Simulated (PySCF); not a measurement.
# One shape, several levels: P2 (diphosphorus)

We compute a comparison of 3 runs (HSE12/6-31G*, r2SCAN50/6-311++G**) of P2 (diphosphorus). Input form: a Python script.

The calculation is run with PySCF 2.14.0.

4 further runs of the same task are left out: 1 that didn't finish, 3 set aside as unsound or not needed.

**Experimental background.**

Diphosphorus, P₂: measured properties of the free molecule

All the values here are for P₂ in the gas and are taken from reference works.

Spectroscopy gives the geometry and the vibration of the molecule in its electronic ground state, X ¹Σg⁺. Ultraviolet spectroscopy puts the equilibrium P–P distance at 1.8931 Å [8]. Other compiled equilibrium distances are 1.8939 Å [5] and 1.89 Å [7], so the two more closely quoted lengths differ by 0.0008 Å. The harmonic vibrational constant ωₑ is given as 780.89 cm⁻¹ [5] and 780.8 cm⁻¹ [7]. Both are harmonic constants, to be compared with a calculated harmonic frequency; the observed fundamental lies a few cm⁻¹ lower because the bond is anharmonic.

Ionisation of the neutral molecule requires 10.53 eV [9] or 10.56 eV [7], a difference of 0.03 eV.

For dissociation into two phosphorus atoms, the energy D₀ of the ground state is 5.031 eV [5]. A second compilation gives a dissociation energy of 5.03 eV [6], and a third gives a P–P bond energy of 117 kcal/mol [4], or about 5.1 eV. D₀ is counted from the lowest vibrational level, so the well depth from a static calculation has to be reduced by the zero-point energy, about 0.05 eV, before the two are compared.

Thermochemical data give the enthalpy of formation of the gas from white phosphorus. The compiled values are 144.0 ± 2 kJ/mol at 298.15 K [3] and 143.65 ± 2.1 kJ/mol [1], which agree well within their uncertainties. An older value, 33.82 kcal/mol at 298.15 K [2], is lower by roughly 2 kJ/mol. White phosphorus is not the most stable form of the element, and a calculation that takes black phosphorus as its reference should give a larger enthalpy of formation.

Sources

[1] a printed reference work, on standard thermodynamic properties of minerals and elements
[2] a printed reference work, on heats and free energies of formation of compounds
[3] a printed reference work, on standard thermochemical values of elements and compounds
[4] a printed reference work, on lone pairs, electronegativity and diatomic bond energies
[5] a printed reference work, on spectroscopic constants of diatomic molecules
[6] a printed reference work, on electron affinities and diatomic molecule dissociation energies
[7] a printed reference work, on atomic polarizabilities and spectroscopic constants of diatomic molecules
[8] a printed reference work, on gas-phase molecular structures of inorganic molecules
[9] a printed reference work, on ionic radii, ionisation potentials and electron affinities

This is context; the session makes no direct comparison.

## Step 1: The molecule

P2 has 2 atoms, charge 0, and is taken as a singlet. As SMILES, `P#P`. The bond length is the measured one.

Bond lengths: P1–P2 1.893 Å.

## Step 2: Energy and forces at HSE12/6-31G(d) (Cartesian functions) (run 1)

run.py reads:

```python
import pyscf.grad
from pyscf import gto, dft

mol = gto.Mole()
mol.atom = '''
P
P 1 1.8934
'''
mol.max_memory = 1860
mol.cart = True
mol.basis = '6-31g*'
mol.verbose = 3
mol.spin = 0
mol.build()

ks = dft.RKS(mol)
ks.xc = 'hse12'
ks.kernel()

etot = ks.e_tot
print('E = %.10f Eh' % etot)
grad = ks.Gradients().kernel()
dip = ks.dip_moment()
pop, q = ks.mulliken_pop()
```

Started as:

```bash
$ OMP_NUM_THREADS=1 python run.py
```

Log:

```text
converged SCF energy = -682.435619764432
E = -682.4356197644 Eh
--------------- RKS gradients ---------------
         x                y                z
0 P    -0.0034352407     0.0000000000    -0.0000000000
1 P     0.0034352407     0.0000000000     0.0000000000
----------------------------------------------
Dipole moment(X, Y, Z, Debye):  0.00000,  0.00000, -0.00000
 ** Mulliken pop  **
pop of  0  P 1s           1.99870
pop of  0  P 2s           1.99305
pop of  0  P 3s           1.31770
pop of  0  P 4s           0.62908
pop of  0  P 2px          1.99073
pop of  0  P 2py          1.98881
pop of  0  P 2pz          1.98881
pop of  0  P 3px          0.90250
pop of  0  P 3py          0.63216
pop of  0  P 3pz          0.63216
pop of  0  P 4px          0.16771
pop of  0  P 4py          0.36181
pop of  0  P 4pz          0.36181
pop of  0  P 3dxx         0.01948
pop of  0  P 3dxy         0.01722
pop of  0  P 3dxz         0.01722
pop of  0  P 3dyy        -0.00947
pop of  0  P 3dyz         0.00000
pop of  0  P 3dzz        -0.00947
pop of  1  P 1s           1.99870
pop of  1  P 2s           1.99305
pop of  1  P 3s           1.31770
pop of  1  P 4s           0.62908
pop of  1  P 2px          1.99073
pop of  1  P 2py          1.98881
pop of  1  P 2pz          1.98881
pop of  1  P 3px          0.90250
pop of  1  P 3py          0.63216
pop of  1  P 3pz          0.63216
pop of  1  P 4px          0.16771
pop of  1  P 4py          0.36181
pop of  1  P 4pz          0.36181
pop of  1  P 3dxx         0.01948
pop of  1  P 3dxy         0.01722
pop of  1  P 3dxz         0.01722
pop of  1  P 3dyy        -0.00947
pop of  1  P 3dyz         0.00000
pop of  1  P 3dzz        -0.00947
 ** Mulliken atomic charges  **
charge of    0P =     -0.00000
charge of    1P =      0.00000
```

Run time: 5.1 s. Hardware: 1 thread of Arm Neoverse V1, shared host; peak memory 0.29 GiB.

## Step 3: Energy and forces at HSE12/6-31G(d) (density fitting, Cartesian functions) (run 2)

input.py reads:

```python
from pyscf import gto, dft

mol = gto.Mole()
mol.atom = '''
P
P 1 1.8934
'''
mol.basis = '6-31g*'
mol.max_memory = 1860
mol.verbose = 3
mol.cart = True
mol.build()

myscf = dft.RKS(mol, xc='hse12')
myscf = myscf.density_fit()
myscf.kernel()

energy = myscf.e_tot
print(f'total energy: {energy:.8f} hartree')
grad = myscf.nuc_grad_method().kernel()
myscf.analyze()
```

Started as:

```bash
$ OMP_NUM_THREADS=1 python input.py
```

Log:

```text
converged SCF energy = -682.435519691567
total energy: -682.43551969 hartree
--------------- DFRKS gradients ---------------
         x                y                z
0 P    -0.0033700747    -0.0000000000     0.0000000000
1 P     0.0033700747     0.0000000000    -0.0000000000
----------------------------------------------
**** MO energy ****
MO #1   energy= -77.4691714896855  occ= 2
MO #2   energy= -77.4691535257117  occ= 2
MO #3   energy= -6.7005675605111   occ= 2
MO #4   energy= -6.70008806005281  occ= 2
MO #5   energy= -4.81436914632026  occ= 2
MO #6   energy= -4.81436914632026  occ= 2
MO #7   energy= -4.8141875396427   occ= 2
MO #8   energy= -4.8141875396427   occ= 2
MO #9   energy= -4.81251034109714  occ= 2
MO #10  energy= -4.81033836991484  occ= 2
MO #11  energy= -0.712133228740014 occ= 2
MO #12  energy= -0.475668692939882 occ= 2
MO #13  energy= -0.302611552079629 occ= 2
MO #14  energy= -0.292669616153512 occ= 2
MO #15  energy= -0.292669616153504 occ= 2
MO #16  energy= -0.10459247655389  occ= 0
MO #17  energy= -0.104592476553887 occ= 0
MO #18  energy= 0.0621110326666261 occ= 0
MO #19  energy= 0.17036964734392   occ= 0
MO #20  energy= 0.257879554386849  occ= 0
MO #21  energy= 0.289083356971674  occ= 0
MO #22  energy= 0.289083356971683  occ= 0
MO #23  energy= 0.324122530707033  occ= 0
MO #24  energy= 0.360834498406795  occ= 0
MO #25  energy= 0.360834498406805  occ= 0
MO #26  energy= 0.488005785561992  occ= 0
MO #27  energy= 0.519712192998872  occ= 0
MO #28  energy= 0.519712192998892  occ= 0
MO #29  energy= 0.627519601359496  occ= 0
MO #30  energy= 0.627520340011873  occ= 0
MO #31  energy= 0.72384226965301   occ= 0
MO #32  energy= 0.723843006683753  occ= 0
MO #33  energy= 0.760883264047658  occ= 0
MO #34  energy= 0.945032572030586  occ= 0
MO #35  energy= 0.945032572030591  occ= 0
MO #36  energy= 1.33187468147879   occ= 0
MO #37  energy= 3.40145056424067   occ= 0
MO #38  energy= 3.50417400111577   occ= 0
 ** Mulliken atomic charges  **
charge of    0P =     -0.00000
charge of    1P =      0.00000
Dipole moment(X, Y, Z, Debye):  0.00000, -0.00000, -0.00000
```

Wall time 2.6 s (1 thread of Arm Neoverse V1, shared host); peak memory 0.29 GiB.

## Step 4: Energy and gradient at r2SCAN50/6-311++G(d,p) (density fitting with def2-universal-jkfit, ddCOSMO aniline) (run 3)

input.py reads:

```python
from pyscf import gto, dft, solvent

mol = gto.M(
    atom=[
    ('P', (0.000000, 0.000000, 0.000000)),
    ('P', (0.000000, 0.000000, 1.893400)),
],
    verbose=4,
    symmetry=True,
    basis='6-311++g**',
    max_memory=1860,
)

mf = dft.RKS(mol)
mf.xc = 'r2scan50'
mf = mf.density_fit(auxbasis='def2-universal-jkfit')
mf = mf.ddCOSMO()
mf.with_solvent.eps = 6.8882  # aniline
mf.kernel()

e_final = mf.e_tot
print('E = %.10f Eh' % e_final)
grad = mf.nuc_grad_method().kernel()
```

Started as:

```bash
$ OMP_NUM_THREADS=1 python input.py
```

Log:

```text
PySCF version 2.14.0

[INPUT] num. atoms = 2
[INPUT] num. electrons = 30
[INPUT] charge = 0
[INPUT] spin (= nelec alpha-beta = 2S) = 0
[INPUT] symmetry True subgroup None
[INPUT] Mole.unit = angstrom
[INPUT] Symbol           X                Y                Z      unit          X                Y                Z       unit  Magmom
[INPUT]  1 P      0.000000000000   0.000000000000   0.000000000000 AA    0.000000000000   0.000000000000   0.000000000000 Bohr   0.0
[INPUT]  2 P      0.000000000000   0.000000000000   1.893400000000 AA    0.000000000000   0.000000000000   3.578007444251 Bohr   0.0

[... 75 lines left out ...]
Solvent Energy = -0.000101466473718356
[... 7 lines left out ...]
Solvent Energy = -0.000106825382641764
[... 7 lines left out ...]
Solvent Energy = -0.000105487068869025
[... 7 lines left out ...]
Solvent Energy = -0.000105493544534233
[... 5 lines left out ...]
converged SCF energy = -682.613594275152
[... 2 lines left out ...]
******** <class 'pyscf.solvent.grad.pcm.ddCOSMOGradients'> for <class 'pyscf.solvent._attach_solvent.ddCOSMODFSymAdaptedRKS'> ********
unit = Eh/Bohr
grid_response = False

WARN: Unable to to identify input symmetry using original axes.
Different symmetry axes will be used.

--------------- ddCOSMODFSymAdaptedRKS (+ddCOSMO) gradients ---------------
         x                y                z
0 P    -0.0000000000    -0.0000000000    -0.0232649063
1 P    -0.0000000000    -0.0000000000     0.0232649063
----------------------------------------------
```

Wall time 6.6 s (1 thread of Arm Neoverse V1, shared host); peak memory 0.4 GiB.

## Step 5: The series

```tsv
run	level	integral approximation	Cartesian functions	energy (Eh)	dipole moment (D)	HOMO energy (eV)	LUMO energy (eV)	wall time
1	HSE12/6-31G* (Cartesian functions)	none	yes	-682.435620	0.00	-7.96	-2.85	5.1 s
2	HSE12/6-31G* (density fitting, Cartesian functions)	auto	yes	-682.435520	0.00	-7.96	-2.85	2.6 s
3	r2SCAN50/6-311++G** (density fitting with def2-universal-jkfit, ddCOSMO aniline)	def2-universal-jkfit	no	-682.613594	0.00	-9.16	-1.82	6.6 s
```

## Step 6: Results

| quantity | value |
| --- | --- |
| run 3: total energy | -682.61359 Eh |
| run 3: dipole moment | 0.00 D |
| run 3: HOMO energy | -9.16 eV |
| run 3: LUMO energy | -1.82 eV |
| run 3: HOMO–LUMO gap | 7.34 eV |
| run 3: solvent term in the energy | -0.3 kJ/mol |
| run 3: largest force on an atom | 1.196 eV/Å |

The HOMO–LUMO gap runs from 5.12 eV (HSE12/6-31G*) to 7.34 eV (r2SCAN50/6-311++G**). The two ends differ in method and basis and solvent. Totals of different functionals can't be ranked against each other. All runs together took 14 s, the longest 6.6 s.
